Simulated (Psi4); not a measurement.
**MgF2 (SMILES [F][Mg][F]): a chain of runs**

Wanted: a geometry optimisation (r2SCAN/6-31G*), then vibrational wavenumbers, then the energy (CCSD(T)/cc-pVDZ) of MgF2. 

Program for the calculation: Psi4 1.11.

**Experimental background.**

All the values below are compiled ones from reference works, and they serve as general checks rather than fine tests.

The standard enthalpy of formation of the gas from the elements is given as −723.5 kJ/mol [1]. An older compiled value, −182.9 kcal/mol at 298.15 K [2], is about 40 kJ/mol more negative. The first is the better reference, since it lies close to the modern value of about −174 kcal/mol and the second does not.

The mean Mg–F bond energy is listed as 131.3 kcal/mol [5]. This is half the energy of separating the molecule into atoms, not the energy needed to remove the first fluorine. It is also an old figure, some 8 kcal/mol above what modern thermochemistry gives.

The Mg–F bond length is 177 pm in the isolated molecule [6], an older value from electron diffraction at high temperature. It is suited only to a check to within a few picometres, and thermal motion makes it longer than the calculated equilibrium distance.

Two sets of vibrational frequencies refer to molecules held in a matrix. One, listed for a linear molecule, has the symmetric stretch at 550, the bend at 249 and the antisymmetric stretch at 842 cm⁻¹ [3]. The other, listed for a bent molecule, has 477, 240 and 840 cm⁻¹ [4]. The bent geometry, the 477 cm⁻¹ assignment and the assignment of the bend have all been disputed, so the antisymmetric stretch is the most useful of the three for comparison. Anharmonicity and the interaction with the matrix both tend to place its observed band below the harmonic frequency calculated for the free molecule.

Sources

[1] a printed reference work, on thermodynamic data and electrode potentials of magnesium compounds
[2] a printed reference work, on thermodynamic tables of gaseous halides and elements
[3] a printed reference work, on vibrational frequencies of triatomic metal halide molecules
[4] a printed reference work, on vibrational frequencies of triatomic metal halides
[5] a printed reference work, on polar covalence and bond energies of gaseous halides
[6] a printed reference work, on bonding and geometry of period 3 fluorides

This is context; the session makes no direct comparison.

## Step 1: The structure to begin with

The species is MgF2 (3 atoms), meant as a singlet with charge 0. SMILES: `[F][Mg][F]`. The shape comes from GFN2-xTB, which is rough for such elements, and wasn't checked as a minimum. The run starts from this shape.

Bond lengths: Mg1–F2 1.697 Å, Mg1–F3 1.698 Å. Angles: F2–Mg1–F3 177.8°.

## Step 2: A structure relaxation at r2SCAN/6-31G(d) (density fitting, Cartesian functions) (run 1)

f2mg.in reads:

```
memory 1600 MB

molecule {
  Mg    -0.018430    -0.010600    -0.000130
  F     -0.006380    -0.014050     1.697180
  F      0.024810     0.024640    -1.697050
}

set basis 6-31G*
set geom_maxiter 60

E, wfn = opt("r2scan", return_wfn=True)
```

On the command line:

```sh
$ psi4 -n 1 f2mg.in f2mg.out
```

f2mg.out:

```text
[...]
  Running in cs symmetry.
[...]
  Nuclear repulsion =   79.958779791369665
[...]
  Multiplicity = 1
[...]
  Nalpha       = 15
  Nbeta        = 15
[...]
    Number of basis functions: 49
[...]
   @DF-RKS iter   1:  -399.54865317532654   -5.62383e-01   2.06091e-02 DIIS/ADIIS
[...]
   @DF-RKS iter   5:  -399.76268105053430   -5.40012e-11   5.83764e-09 DIIS
[...]
  @DF-RKS Final Energy:  -399.76268105053430
   => Energetics <=
    Nuclear Repulsion Energy =             78.0253203166196556
    One-Electron Energy =                -715.9654231634872303
    Two-Electron Energy =                 275.6877823573748287
    DFT Exchange-Correlation Energy =     -37.5103605610415300
    Empirical Dispersion Energy =           0.0000000000000000
    VV10 Nonlocal Energy =                  0.0000000000000000
    Total Energy =                       -399.7626810505342974
[...]
  -Total Gradient:
     Atom            X                  Y                   Z
    ------   -----------------  -----------------  -----------------
       1        0.000021474962    -0.000010298112     0.000000000000
       2       -0.000006420486     0.000000881393     0.000000000000
       3       -0.000006295679     0.000009526935     0.000000000000
[...]
    Final optimized geometry and variables:
    Molecular point group: cs
    Full point group: Cs
    Geometry (in Angstrom), charge = 0, multiplicity = 1:
    MG           0.000629295287    -0.000015611473     0.000000000000
    F            0.023341363621     1.739461816353     0.000000000000
    F           -0.024135834271    -1.739442107231     0.000000000000
    Psi4 run time: 0:00:28.77
[...]
```

On the terminal:

```text
Optimizer: Optimization complete!
```

It took 31 s on 1 thread of AMD EPYC 7R43 (Zen 3), shared host; peak memory 0.42 GiB.

Steps, from the record of the run:

```
step  energy from the first frame kept (eV)  largest force (eV/Å)
   0                                 0.0000                1.1239
   1                                -0.0399                0.2586
   2                                -0.0418                0.0265
   3                                -0.0418                0.0240
   4                                -0.0418                0.0175
   5                                -0.0419                0.0012
```

After the run. Bond lengths: Mg1–F2 1.740 Å, Mg1–F3 1.740 Å. Angles: F2–Mg1–F3 179.9°.

## Step 3: Vibrational wavenumbers at r2SCAN/6-31G(d) (density fitting, Cartesian functions) (run 2)

f2mg.xyz reads:

```xyz
3
F2Mg
Mg     0.000000     0.000000     0.000008
F      0.000000     0.000000    -1.739618
F      0.000000     0.000000     1.739610
```

f2mg.py reads:

```python
import psi4

psi4.set_memory(1600000000)
psi4.set_num_threads(1)
psi4.set_output_file('run.log', False)

with open('f2mg.xyz') as f:
    atoms = ''.join(f.readlines()[2:])
geom = psi4.geometry('0 1\n' + atoms + 'symmetry c1')

psi4.set_options(dict(basis='6-31G*', t=600.0, rotational_symmetry_number=2))

energy_value = psi4.frequency('r2scan')
print(f'total energy {energy_value:.8f} hartree = {energy_value * 27.211386:.5f} eV')
for k in ('ZPVE', 'ENTHALPY', 'GIBBS FREE ENERGY'):
    print(f'{k}: {psi4.variable(k):.8f} Eh')
```

On the command line:

```sh
$ python f2mg.py
```

run.log:

```text
[...]
  Running in c1 symmetry.
[...]
  Nuclear repulsion =   78.025323750364819
[...]
  Multiplicity = 1
[...]
  Nalpha       = 15
  Nbeta        = 15
[...]
    Number of basis functions: 49
[...]
   @DF-RKS iter   1:  -399.55325316525665   -5.84092e-01   1.59159e-02 ADIIS/DIIS
[...]
   @DF-RKS iter  10:  -399.76268221384186    1.13687e-13   2.35673e-09 DIIS
[...]
  @DF-RKS Final Energy:  -399.76268221384186
   => Energetics <=
    Nuclear Repulsion Energy =             78.0445858679199489
    One-Electron Energy =                -716.0041692151343113
    Two-Electron Energy =                 275.7075042798184086
    DFT Exchange-Correlation Energy =     -37.5106031464459519
    Empirical Dispersion Energy =           0.0000000000000000
    VV10 Nonlocal Energy =                  0.0000000000000000
    Total Energy =                       -399.7626822138418561
[...]
  -Total Gradient:
     Atom            X                  Y                   Z
    ------   -----------------  -----------------  -----------------
       1       -0.000000000000     0.000000000000     0.000010504530
       2        0.000000000000     0.000000000000     0.000198736797
       3       -0.000000000000     0.000000000000    -0.000209479006
[...]
  ==> Harmonic Vibrational Analysis <==
[...]
  Freq [cm^-1]                 129.9245            129.9246            584.8345
[...]
  IR activ [km/mol]            116.2877            116.2877             0.0000
[...]
  Freq [cm^-1]                 915.2961
[...]
  IR activ [km/mol]            99.7767
[...]
  Total E_0, Enthalpy at 0 [K]                                                         -399.75867153 [Eh]
[...]
  Total H, Enthalpy at  600.00 [K]                                                     -399.74739025 [Eh]
[...]
  Total G, Gibbs energy at  600.00 [K]                                                 -399.81342064 [Eh]
[...]
```

On the terminal:

```text
Warning: used thermodynamics relations inappropriate for low-frequency modes: ['129.9245' '129.9246' '584.8345']
total energy -399.76268106 hartree = -10878.09662 eV
ZPVE: 0.00400953 Eh
ENTHALPY: -399.74739025 Eh
GIBBS FREE ENERGY: -399.81342064 Eh
```

It took 71 s on 1 thread of AMD EPYC 7R43 (Zen 3), shared host; peak memory 0.4 GiB.

## Step 4: A single-point energy at CCSD(T)/cc-pVDZ (run 3)

f2mg.py reads:

```python
import psi4

psi4.set_memory(1600000000)
psi4.set_num_threads(1)
psi4.core.set_output_file('psi4.out', False)

molecule = psi4.geometry("""
Mg    -0.00383236    -0.00220909    -0.00004913
F     -0.03235400    -0.03871104     3.28704064
F      0.02805109     0.03622416    -3.28704253
units bohr
""")

psi4.set_options({
    'scf_type': 'pk',
    'freeze_core': True,
})

result = psi4.energy("ccsd(t)/cc-pVDZ")
print(f'ccsd(t)/cc-pVDZ energy: {result:.10f} Eh')
```

On the command line:

```sh
$ python f2mg.py
```

psi4.out:

```text
[...]
  Running in cs symmetry.
[...]
  Nuclear repulsion =   78.025321362115321
[...]
  Multiplicity = 1
[...]
  Nalpha       = 15
  Nbeta        = 15
[...]
    Number of basis functions: 46
[...]
   @RHF iter   1:  -398.48291234112776   -1.21308e+00   1.74814e-02 ADIIS/DIIS
[...]
   @RHF iter  10:  -398.62347199774189   -2.84217e-13   8.07286e-09 DIIS
[...]
  @RHF Final Energy:  -398.62347199774189
   => Energetics <=
    Nuclear Repulsion Energy =             78.0253213621153208
    One-Electron Energy =                -716.0858616012424136
    Two-Electron Energy =                 239.4370682413852478
    Total Energy =                       -398.6234719977418877
[...]
 Multipole Moments:
 ------------------------------------------------------------------------------------
     Multipole            Electronic (a.u.)      Nuclear  (a.u.)        Total (a.u.)
 ------------------------------------------------------------------------------------
 L = 1.  Multiply by 2.5417464519 to convert [e a0] to [Debye]
 Dipole X            :          0.0022688            0.0007578            0.0030267
 Dipole Y            :         -0.0000533           -0.0000188           -0.0000722
 Dipole Z            :          0.0000000            0.0000000            0.0000000
 Magnitude           :                                                    0.0030275
[...]
      * MP2 total energy                      = -399.034585834551706
[...]
      * CCSD total energy                     = -399.036324004846733
[...]
      * CCSD(T) total energy                  = -399.041475930630554
```

On the terminal:

```text
ccsd(t)/cc-pVDZ energy: -399.0414759306 Eh
```

It took 12 s on 1 thread of AMD EPYC 7R43 (Zen 3), shared host; peak memory 0.31 GiB.

## Step 5: Results

| quantity | value |
| --- | --- |
| run 1, r2SCAN/6-31G*: total energy at the end | -399.76268 Eh |
| run 1, r2SCAN/6-31G*: dipole moment | 0.01 D |
| run 1, r2SCAN/6-31G*: HOMO energy | -8.13 eV |
| run 1, r2SCAN/6-31G*: LUMO energy | -1.66 eV |
| run 1, r2SCAN/6-31G*: HOMO–LUMO gap | 6.48 eV |
| run 2, r2SCAN/6-31G*: dipole moment | 0.00 D |
| run 2, r2SCAN/6-31G*: lowest harmonic wavenumber | 130 cm⁻¹ |
| run 2, r2SCAN/6-31G*: highest harmonic wavenumber | 915 cm⁻¹ |
| run 2, r2SCAN/6-31G*: zero-point energy | 10.5 kJ/mol |
| run 2, r2SCAN/6-31G*: ideal-gas entropy at 600 K (symmetry number 2 as used) | 69.1 cal/(mol K) |
| run 3, CCSD(T)/cc-pVDZ: total energy | -399.04148 Eh |
| run 3, CCSD(T)/cc-pVDZ: HOMO energy (Hartree–Fock orbitals) | -15.18 eV |
| run 3, CCSD(T)/cc-pVDZ: LUMO energy (Hartree–Fock orbitals) | 0.65 eV |
| run 3, CCSD(T)/cc-pVDZ: HOMO–LUMO gap (Hartree–Fock orbitals) | 15.83 eV |
| run 3, CCSD(T)/cc-pVDZ: correlation energy (7 core orbitals frozen) | -418.0 mEh |
| run 3, CCSD(T)/cc-pVDZ: (T) correction | -5.15 mEh |
| run 3, CCSD(T)/cc-pVDZ: T1 diagnostic | 0.017 |

In words: The optimisation (run 1, r2SCAN/6-31G*) took 6 steps and changed the energy by -0.042 eV. All 4 modes (run 2, r2SCAN/6-31G*) are real, so the shape is a minimum at this level. The triples (run 3, CCSD(T)/cc-pVDZ) make up 1.2 % of the correlation energy.
